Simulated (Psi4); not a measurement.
# TPSS/6-311+G(d,p) run of AlCl3 (aluminium trichloride (monomer))

What is the vertical singlet–triplet gap of AlCl3 (aluminium trichloride (monomer)) at TPSS/6-311+G**? 

The calculation is run with Psi4 1.11.

**Experimental background.**

The AlCl₃ monomer is a planar molecule of D₃h symmetry, in which three equivalent polar Al–Cl bonds surround an aluminium atom that is short of an electron pair and therefore readily forms the chlorine-bridged dimer Al₂Cl₆.

For the length of these bonds, one reference work gives 2.063 Å from gas electron diffraction [5] and another gives 206.8 pm (2.068 Å) [4], a difference of 0.005 Å. The electron-diffraction distance is averaged over thermal vibration and so exceeds the equilibrium distance of a static calculation, by roughly 0.01 Å.

The valence orbitals appear in the gas-phase photoelectron spectrum, for which a reference work lists six bands. The first four, at 12.01, 12.47, 12.73 and 13.33 eV, are assigned to chlorine π orbitals, and the last two, at 14.04 and 15.97 eV, to σ-bonding orbitals [3]. This count matches the symmetry: in D₃h the six chlorine π orbitals form four levels, two of them doubly degenerate, and the three σ-bonding orbitals form two levels, one of them doubly degenerate. The π bands span 1.32 eV, and the two σ bands lie 1.93 eV apart.

The enthalpy of formation of the gaseous monomer from the elements is given in compilations as −584.50 kJ/mol [1] and −583.2 kJ/mol [2], which differ by 1.3 kJ/mol. Both refer to one mole of AlCl₃ units as separate molecules, so the energy released on dimerisation is not included.

Sources

[1] a printed reference work, on thermochemical data of aluminium and boron compounds
[2] a printed reference work, on standard thermodynamic data of inorganic compounds
[3] a printed reference work, on photoelectron spectra of gaseous metal halides and oxides
[4] a printed reference work, on bond lengths and angles of period 3 molecules
[5] a printed reference work, on gas-phase structures of small inorganic molecules

The runs below aren't set against these values.

## Step 1: The structure to begin with

AlCl3 has 4 atoms, charge 0, and is taken as a singlet. As SMILES, `Cl[Al](Cl)Cl`. The shape is that of a PBE0-D4/def2-TZVP optimisation.

Bond lengths: Cl1–Al2 2.069 Å, Al2–Cl3 2.069 Å, Al2–Cl4 2.069 Å. Angles: Cl1–Al2–Cl3 120.0°, Cl1–Al2–Cl4 120.0°, Cl3–Al2–Cl4 120.0°.

## Step 2: Energy and forces at TPSS/6-311+G(d,p)

alcl3.xyz reads:

```xyz
4
AlCl3
Cl    -1.135050    -0.108440     1.726210
Al     0.000010     0.000000    -0.000020
Cl     1.741960    -1.104030    -0.163630
Cl    -0.606920     1.212480    -1.562570
```

job.py reads:

```python
import psi4

psi4.set_memory(2200000000)
psi4.set_num_threads(1)
psi4.set_output_file('run.log', False)

with open('alcl3.xyz') as f:
    atoms = ''.join(f.readlines()[2:])
m = psi4.geometry('0 1\n' + atoms + 'symmetry c1\nno_reorient\nno_com')

psi4.set_options({
    'basis': '6-311+G**',
    'reference': 'rks',
    'puream': True,
    'e_convergence': 1e-09,
    'd_convergence': 1e-08,
    'scf_type': 'pk',
    'dft_radial_points': 99,
    'dft_spherical_points': 590,
})

energy_value, wavefunction = psi4.gradient("tpss", molecule=m, return_wfn=True)
psi4.oeprop(wavefunction, "WIBERG_LOWDIN_INDICES", "LOWDIN_CHARGES", "QUADRUPOLE", title="TPSS")
print('gradient / Eh bohr^-1')
print(energy_value.np.round(6))
print(f'energy = {wavefunction.energy():.10f} Eh')
```

Run with:

```sh
python job.py
```

run.log:

```text
[...]
  Running in c1 symmetry.
[...]
  Nuclear repulsion =  297.623989262121370
[...]
  Multiplicity = 1
[...]
  Nalpha       = 32
  Nbeta        = 32
[...]
    Number of basis functions: 120
[...]
   @RKS iter   1: -1623.23867512923403   -8.79172e-02   4.55580e-03 DIIS/ADIIS
[...]
   @RKS iter   9: -1623.35442395786004    1.81899e-12   1.61015e-09 DIIS
[...]
    Orbital Energies [Eh]
    ---------------------
    Doubly Occupied:
       1A   -101.026037     2A   -101.026036     3A   -101.026035
       4A    -55.704922     5A     -9.263864     6A     -9.263863
       7A     -9.263855     8A     -7.042029     9A     -7.042028
      10A     -7.042027    11A     -7.037400    12A     -7.037399
      13A     -7.037398    14A     -7.036377    15A     -7.036377
      16A     -7.036376    17A     -4.070963    18A     -2.643935
      19A     -2.638594    20A     -2.638594    21A     -0.792738
      22A     -0.776586    23A     -0.776584    24A     -0.435627
      25A     -0.375733    26A     -0.375732    27A     -0.340679
      28A     -0.323977    29A     -0.323975    30A     -0.318208
      31A     -0.318206    32A     -0.300181
[...]
  @RKS Final Energy: -1623.35442395786004
   => Energetics <=
    Nuclear Repulsion Energy =            297.6239892621213698
    One-Electron Energy =               -2836.7293037798053774
    Two-Electron Energy =                1019.3394479400561750
    DFT Exchange-Correlation Energy =    -103.5885573802326007
    Empirical Dispersion Energy =           0.0000000000000000
    VV10 Nonlocal Energy =                  0.0000000000000000
    Total Energy =                      -1623.3544239578600354
[...]
  -Total Gradient:
     Atom            X                  Y                   Z
    ------   -----------------  -----------------  -----------------
       1        0.003406986497     0.000321061476    -0.005172533060
       2       -0.000000910760    -0.000000410416     0.000001417219
       3       -0.005207823325     0.003289034280     0.000512129011
       4        0.001818839676    -0.003619576794     0.004655544132
[...]
 Multipole Moments:
 ------------------------------------------------------------------------------------
     Multipole            Electronic (a.u.)      Nuclear  (a.u.)        Total (a.u.)
 ------------------------------------------------------------------------------------
 L = 1.  Multiply by 2.5417464519 to convert [e a0] to [Debye]
 Dipole X            :          0.0001000           -0.0000756            0.0000244
 Dipole Y            :         -0.0003282            0.0003213           -0.0000069
 Dipole Z            :          0.0001303           -0.0001701           -0.0000398
 Magnitude           :                                                    0.0000472
 L = 2.  Multiply by 1.3450342976 to convert [e a0^2] to [Debye ang]
 Quadrupole XX       :       -323.5351400          284.7886902          -38.7464498
 Quadrupole XY       :        155.9932272         -153.9539037            2.0393235
[...]
```

The script printed:

```text
gradient / Eh bohr^-1
[[ 3.407e-03  3.210e-04 -5.173e-03]
 [-1.000e-06 -0.000e+00  1.000e-06]
 [-5.208e-03  3.289e-03  5.120e-04]
 [ 1.819e-03 -3.620e-03  4.656e-03]]
energy = -1623.3544239579 Eh
```

It took 62 s on 1 thread of AMD EPYC 7R43 (Zen 3), shared host; peak memory 0.75 GiB.

## Step 3: The triplet: a single-point energy at UTPSS/6-311+G(d,p)

alcl3.xyz is that of step 2.

alcl3_ase.py reads:

```python
import numpy as np
from ase.calculators.psi4 import Psi4
from ase.io import read

a = read('alcl3.xyz')
calc = Psi4(atoms=a, method='tpss', basis='6-311+G**', memory='2200MB', num_threads=1, charge=0, multiplicity=3, label='calc', reference='uks')
calc.psi4.set_options({'puream': True, 'e_convergence': 1e-09, 'd_convergence': 1e-08, 'scf_type': 'pk', 'dft_radial_points': 99, 'dft_spherical_points': 590, 'maxiter': 100})
a.calc = calc

print(f'energy: {a.get_potential_energy():.6f} eV')
```

Run with:

```sh
python alcl3_ase.py
```

calc.dat:

```text
[...]
  Running in c1 symmetry.
[...]
  Nuclear repulsion =  297.623989262121370
[...]
  Multiplicity = 3
[...]
  Nalpha       = 33
  Nbeta        = 31
[...]
    Number of basis functions: 120
[...]
   @UKS iter   1: -1623.03477748849764    1.15965e-01   4.29930e-03 ADIIS/DIIS
[...]
   @UKS iter  13: -1623.14326087154109   -6.13909e-12   2.76879e-09 DIIS
[...]
   @S^2 Observed:                2.004759046E+00
[...]
    Orbital Energies [Eh]
    ---------------------
    Alpha Occupied:
       1A   -101.054269     2A   -101.054267     3A   -101.054266
       4A    -55.667396     5A     -9.292349     6A     -9.292348
       7A     -9.292339     8A     -7.071636     9A     -7.071634
      10A     -7.071634    11A     -7.067574    12A     -7.067571
      13A     -7.067570    14A     -7.063785    15A     -7.063783
      16A     -7.063783    17A     -4.035649    18A     -2.605313
      19A     -2.605313    20A     -2.605112    21A     -0.820075
      22A     -0.806177    23A     -0.806177    24A     -0.450610
      25A     -0.396017    26A     -0.396016    27A     -0.361700
      28A     -0.361698    29A     -0.358365    30A     -0.344593
      31A     -0.337249    32A     -0.337249    33A     -0.104741
[...]
  @UKS Final Energy: -1623.14326087154109
   => Energetics <=
    Nuclear Repulsion Energy =            297.6239892621213698
    One-Electron Energy =               -2835.6829330144869346
    Two-Electron Energy =                1018.4309448247493037
    DFT Exchange-Correlation Energy =    -103.5152619439250259
    Empirical Dispersion Energy =           0.0000000000000000
    VV10 Nonlocal Energy =                  0.0000000000000000
    Total Energy =                      -1623.1432608715410879
[...]
 Multipole Moments:
 ------------------------------------------------------------------------------------
     Multipole            Electronic (a.u.)      Nuclear  (a.u.)        Total (a.u.)
 ------------------------------------------------------------------------------------
 L = 1.  Multiply by 2.5417464519 to convert [e a0] to [Debye]
 Dipole X            :          0.0000137           -0.0000023            0.0000114
 Dipole Y            :          0.0000302            0.0000006            0.0000308
 Dipole Z            :          0.0000243            0.0000041            0.0000284
 Magnitude           :                                                    0.0000435
[...]
```

Standard output:

```text
energy: -44167.977844 eV
```

Run time: 93 s. Hardware: 1 thread of AMD EPYC 7R43 (Zen 3), shared host; peak memory 0.78 GiB.

## Step 4: What came out

At TPSS/6-311+G**:

```
                                        quantity           value
                           singlet: total energy  -1623.35442 Eh
                          singlet: dipole moment          0.00 D
                            singlet: HOMO energy        -8.17 eV
                            singlet: LUMO energy        -2.25 eV
                          singlet: HOMO–LUMO gap         5.92 eV
               singlet: largest force on an atom      0.319 eV/Å
                           triplet: total energy  -1623.14326 Eh
                          triplet: dipole moment          0.00 D
     triplet: HOMO energy (highest over α and β)        -2.85 eV
                                   triplet: ⟨S²⟩           2.005
vertical energy of the triplet above the singlet        5.746 eV
```

At this shape the triplet lies 5.75 eV (133 kcal/mol) above the singlet. The largest force (singlet) is 0.32 eV/Å: the shape isn't a stationary point for this species at this level.
